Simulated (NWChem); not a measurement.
# SiH3 (silyl radical): UHCTH/407/6-311+G(d) (SMD nitromethane)

Aim: a short trajectory of SiH3 (silyl radical). 

The calculation is run with NWChem 7.3.0.

**What is known from experiment.**

The silyl radical is a pyramid of $C_{3v}$ symmetry with three Si–H bonds and an unpaired electron in a silicon orbital of mixed 3s and 3p character; the values below are compiled ones from reference works. The 3p part of that orbital appears in ESR of the radical isolated in krypton, where the $^{29}\mathrm{Si}$ anisotropic coupling constant $B$ has a magnitude of $24$ G [5]. The isotropic $^{1}\mathrm{H}$ coupling of the matrix-trapped radical is $8.1$ G [6]. In krypton the radical rotates, and the observed $g_\perp = 2.005$ and $g_\parallel = 2.007$ [5] are motional averages, not the principal values of a fixed molecule.

The pyramid inverts through a planar form, and its umbrella mode $\nu_2$ ($A_1$) lies at $727.9\ \mathrm{cm^{-1}}$ in the gas [4]. This is an anharmonic interval in a double-well potential, so a harmonic frequency computed at the pyramidal minimum should lie above it.

For the energy of the bonds, the enthalpy of formation of the gas at $298$ K is given as $205.4 \pm 13$ kJ/mol [1] and as $200.4 \pm 2.5$ kJ/mol [2], which agree within their uncertainties. The $\mathrm{H_2Si{-}H}$ dissociation energy is listed as $268$ kJ/mol [3], which is low against the usual value of about $290$ kJ/mol and is doubtful as a benchmark. Adding an electron to the half-filled orbital releases $1.406$ eV, the electron affinity [3].

Sources

[1] a printed reference work, on heats of formation of free radicals
[2] a printed reference work, on enthalpies of formation of free radicals
[3] a printed reference work, on structure and properties of AH3 type molecules
[4] a printed reference work, on vibrational frequencies of pyramidal XH3 molecules
[5] a printed reference work, on ESR of matrix-isolated Group IV hydride radicals
[6] a printed reference work, on EPR hyperfine couplings of small inorganic radicals

This is context; the session makes no direct comparison.

## Step 1: The molecule

The species is SiH3 (4 atoms), meant as a doublet with charge 0. As SMILES, `[SiH3]`. Geometry: relaxed at GFN2-xTB. The run starts from this shape.

Bond lengths: Si1–H2 1.449 Å, Si1–H3 1.449 Å, Si1–H4 1.448 Å. Angles: H2–Si1–H3 115.4°, H2–Si1–H4 115.4°, H3–Si1–H4 115.3°.

## Step 2: A short trajectory at UHCTH/407/6-311+G(d) (SMD nitromethane)

Input file h3si.xyz:

```xyz
4

Si     0.206560    -0.018900    -0.115090
H      0.587110     0.661780     1.105640
H     -0.194960    -1.401590     0.043390
H     -0.598710     0.758710    -1.033940
```

Input file h3si.nw:

```
start h3si
memory stack 880 mb heap 220 mb global 1100 mb

geometry units angstroms noautosym nocenter noautoz
 load format xyz h3si.xyz
end

basis spherical bse
 * library 6-311+G*
end

cosmo
 do_cosmo_smd true
 solvent ch3no2
end

dft
 xc hcth407
 mult 2
 grid coarse
 iterations 150
 mulliken
 noprint "final vectors analysis"
end

qmd
 nstep_nucl 25
 dt_nucl 20
 targ_temp 300
 thermostat none
 rand_seed 14767
 print_xyz 1
end

task dft qmd
```

Started as:

```bash
nwchem h3si.nw > h3si.out
```

What it wrote:

```text
[...]
          Wavefunction type:  spin polarized.
          No. of atoms     :     4
          No. of electrons :    17
[...]
          Charge           :     0
          Spin multiplicity:     2
[...]
          AO basis - number of functions:    39
[...]
              XC Information
              --------------
                      HCTH407 Method XC Functional
                      HCTH407  Exchange Functional  1.000
                   HCTH407  Correlation Functional  1.000
[...]
 d= 0,ls=0.0,diis     1   -291.2504238254 -3.07D+02  6.38D-03  1.41D-01     0.3
[...]
         Total DFT energy =     -291.271566108776
[...]
  wavefunction    = open shell
[...]
         Total DFT energy =     -291.271533646952
[...]
         Total DFT energy =     -291.271404174163
[...]
         Total DFT energy =     -291.272101687606
[...]
         Total DFT energy =     -291.272046074310
[...]
 d= 0,ls=0.0,diis     3   -291.2720239085 -5.06D-07  5.81D-06  6.96D-08    51.9
[...]
         Total DFT energy =     -291.272023908535
      One electron energy =     -433.954958697649
           Coulomb energy =      149.108815322488
    Exchange-Corr. energy =      -22.040056236752
 Nuclear repulsion energy =       15.613831539841
             COSMO energy =        0.000344163536
[...]
      Total Density - Mulliken Population Analysis
     ---------------------------------------------
    Atom       Charge   Shell Charges
 -----------   ------   -------------------------------------------------------
    1 Si  14    13.94   0.79  1.18  0.95  1.03  0.88  0.61  1.98  3.90  0.63  1.54  0.26  0.03  0.06  0.09
    2 H    1     1.03   0.24  0.54  0.24
    3 H    1     1.02   0.25  0.54  0.23
    4 H    1     1.01   0.26  0.53  0.21
[...]
      <S2> =      0.7558 (Exact =     0.7500)
[...]
                         DFT ENERGY GRADIENTS
    atom               coordinates                        gradient
                 x          y          z           x          y          z
   1 Si      0.402855  -0.039146  -0.228643   -0.020475   0.016102  -0.022446
   2 H       1.039390   1.368952   2.204673    0.003616   0.006810   0.006849
   3 H      -0.616313  -2.687892   0.139060   -0.001456  -0.007220  -0.001439
   4 H      -1.160783   1.449880  -1.816600    0.018314  -0.015692   0.017036
[...]
```

Run time: 53 s. Hardware: 1 thread of AMD EPYC 7B13 (Zen 3), shared host; peak memory 0.11 GiB.

The path in brief:

```csv
step,potential energy change (eV),temperature (K)
1,0.0000,317
2,0.0035,304
3,0.0085,285
4,0.0136,265
5,0.0178,249
6,0.0207,238
7,0.0223,232
8,0.0231,229
9,0.0234,227
10,0.0236,226
11,0.0236,227
12,0.0232,228
13,0.0218,233
14,0.0194,243
15,0.0157,258
16,0.0105,277
17,0.0044,301
18,-0.0020,325
19,-0.0080,348
20,-0.0128,366
21,-0.0156,377
22,-0.0164,380
23,-0.0155,377
24,-0.0139,371
25,-0.0133,369
```

## Step 3: Results

At UHCTH/407/6-311+G* (SMD nitromethane):

| quantity | value |
| --- | --- |
| potential energy of the last frame | -291.27202 Eh |

In words: The run spans only 12 fs, so it is not equilibrated: the temperature averages 325 K over its second half, against 317 K at the start.
